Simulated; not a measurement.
# GaAs (F-43m): seeking the equilibrium cell

Where does the pressure of GaAs (F-43m) vanish?

Program: an electronic-structure code. Level of theory: DFT PBE, scalar-relativistic, plane waves, PAW. These are calculated values, not measurements.

### Step 1. Starting point

The structure is cubic, space group F-43m (No. 216). Conventional cell: a = 5.654 Å, b = 5.654 Å, c = 5.654 Å, α = 90.00°, β = 90.00°, γ = 90.00°. Around Ga (site symmetry -43m) lie 4 As at 2.45 Å. As (site symmetry -43m) has 4 Ga at 2.45 Å as nearest neighbours.

Coordinates:

```
CELL_PARAMETERS angstrom
0.00000 2.82685 2.82685
2.82685 0.00000 2.82685
2.82685 2.82685 0.00000
ATOMIC_POSITIONS crystal
Ga 0.00000 0.00000 0.00000
As 0.25000 0.25000 0.25000
```

### Step 2. First run, at the start cell

Contents of input.yaml:

```yaml
crystal:
  lattice:
    - [0.0, 2.82685, 2.82685]
    - [2.82685, 0.0, 2.82685]
    - [2.82685, 2.82685, 0.0]
  atoms:
    - { symbol: Ga, position: [0.0, 0.0, 0.0] }
    - { symbol: As, position: [0.25, 0.25, 0.25] }
basis:
  ecutwfc: 420
  ecutrho_ratio: 4
kpoints:
  mp_grid: { grid: [14, 14, 14] }
hamiltonian:
  xc: pbe
  pseudopotentials: { kind: paw, frozen_core: stored }
scf:
  occupations: { method: gaussian, width: 0.05 }
output:
  forces: true
  stress: true
  eigenvalues: true
```

Launch:

```sh
$ dft run input.yaml --threads 1 --pin off --max-ram 2560MiB --backend cpu --events-out ev --progress --plain --runs-dir out
```

After this run come: Next volume, run 2; Next volume, run 3.

Before running it: what results should come out? Wanted: volume; pressure; conventional cell; gap on the mesh.

As calculated:

```
         quantity                                                                      value
           volume                                                             23.708 Å³/atom
         pressure                                                                   0.00 GPa
conventional cell  a = 5.746 Å, b = 5.746 Å, c = 5.746 Å, α = 90.00°, β = 90.00°, γ = 90.00°
  gap on the mesh                                                                    0.16 eV
```

The volume went from 22.59 to 23.71 Å³/atom (+5.0 %), where 0.00 GPa is left. A measured lattice constant a of GaAs is 5.65325 Å (298 K; a printed reference work, textbook); the calculated 5.746 Å misses it by +1.6 %. The calculation has no thermal expansion or zero-point motion.

These are semilocal Kohn-Sham gaps, which aren't the measured quantity. Such gaps usually fall short of the measured ones.

**Sources of the measured values.**

A printed reference work, textbook reports, for a bulk crystal of GaAs at 298 K: lattice constant a 5.65325 ± 0.00002 Å.

Timing: 3 timed runs behind this (PBE single point; inputs of 2 atoms) took 13 to 14 s of wall time each, on one thread of Arm Neoverse N1. The hosts were shared, and the program was a development build.
